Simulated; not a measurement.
# A single-point run on TePb

One self-consistent run on TePb (a known structure type filled with other elements, at an estimated volume), nothing relaxed, to see gap or metal, charges, bonding, and the stress on the cell.

Method: DFT, r2SCAN, no spin polarisation, plane waves, PAW.

### 1 The system as given

It takes space group Fm-3m (No. 225, cubic). Conventional cell: a = 6.423 Å, b = 6.423 Å, c = 6.423 Å, α = 90.00°, β = 90.00°, γ = 90.00°. Around Pb (site symmetry m-3m) lie 6 Te at 3.21 Å. Around Te (site symmetry m-3m) lie 6 Pb at 3.21 Å.

Structure file:

```
Pb Te
1.0
     0.00000    3.21127    3.21127
     3.21127    0.00000    3.21127
     3.21127    3.21127    0.00000
Pb Te
1 1
Direct
  0.00000 0.00000 0.00000
  0.50000 0.50000 0.50000
```

Its first density is an earlier solution for the same cell, read from a checkpoint.

### 2 The calculation

The input, input.yaml:

```yaml
crystal:
  lattice:
    - [0.0, 3.211274, 3.211274]
    - [3.211274, 0.0, 3.211274]
    - [3.211274, 3.211274, 0.0]
  atoms:
    - { symbol: Pb, position: [0.0, 0.0, 0.0] }
    - { symbol: Te, position: [0.5, 0.5, 0.5] }
  symmetry: { tolerance: 0.0003 }
kpoints:
  mp_grid: { grid: [7, 7, 7], shift: [0, 0, 0] }
  band_path:
    path:
      - [0.0, 0.0, 0.0]
      - [0.5, 0.0, 0.5]
      - [0.625, 0.25, 0.625]
      - [0.375, 0.375, 0.75]
      - [0.0, 0.0, 0.0]
      - [0.5, 0.5, 0.5]
      - [0.5, 0.25, 0.75]
      - [0.5, 0.0, 0.5]
    npoints: 8
magnetization:
  spin_polarized: false
scf:
  occupations: { method: fermi_dirac }
  lower_state_search: "off"
  max_iter: 200
hamiltonian:
  pseudopotentials: { kind: paw }
  xc: r2scan
basis:
  ecutwfc: 500
  fft_grid_basis: typed
output:
  forces: true
  stress: true
  eigenvalues: true
  bader: true
  populations: true
  elf: true
  write_potential: true
  volumetric_format: npy
  dos:
    e_range: [-12, 8]
    de: 0.05
    projected: { site_lists: { Pb: [Pb], Te: [Te] } }
checkpoint:
  read: saved_state
```

What does the calculation give? Wanted: largest force; pressure; gap; Bader charges.

The runs gave:

| quantity | value |
| --- | --- |
| largest force | 0.000 eV/Å |
| pressure | 2.5 GPa |
| formation energy (elements from separate runs) | -0.49 eV/atom |
| gap (mesh and path) | 0.97 eV, direct |
| Bader charges | Pb +0.76, Te -0.76 e |

There is a gap of 0.97 eV, direct at the points sampled; within 0.7 eV of the edges the states project mainly on Te p (70 %) and Pb s (17 %) below and Pb p (75 %) above. The run has no spin-orbit coupling, which matters for the gap with elements this heavy. The pressure of 2.5 GPa says the cell is too small. Set against separate runs on the elements (Pb fcc, Te trigonal tellurium), it forms at -0.49 eV per atom, which says nothing yet of rival compounds. Pb loses most charge (+0.76 e on average) and Te gains most (-0.76 e), against the order of Pauling's electronegativities.

Measured gap of TePb: 0.19 eV (direct; 4.2 K; a printed reference work, monograph). This calculation gives 0.97 eV (+412.6 %). The calculation is for zero temperature, without spin-orbit coupling, at a pressure of 2.5 GPa, and reads a Kohn-Sham gap on the points sampled.

Caveats: the mesh misses a band edge that the path finds.

**Sources of the measured values.**

A printed reference work, monograph reports, for a bulk crystal of TePb at 4.2 K: band gap 0.19 eV (direct).

Timing: the run behind this (2 atoms in its input) took 15 s (wall time) on one thread (processor not recorded). The program was a development build.
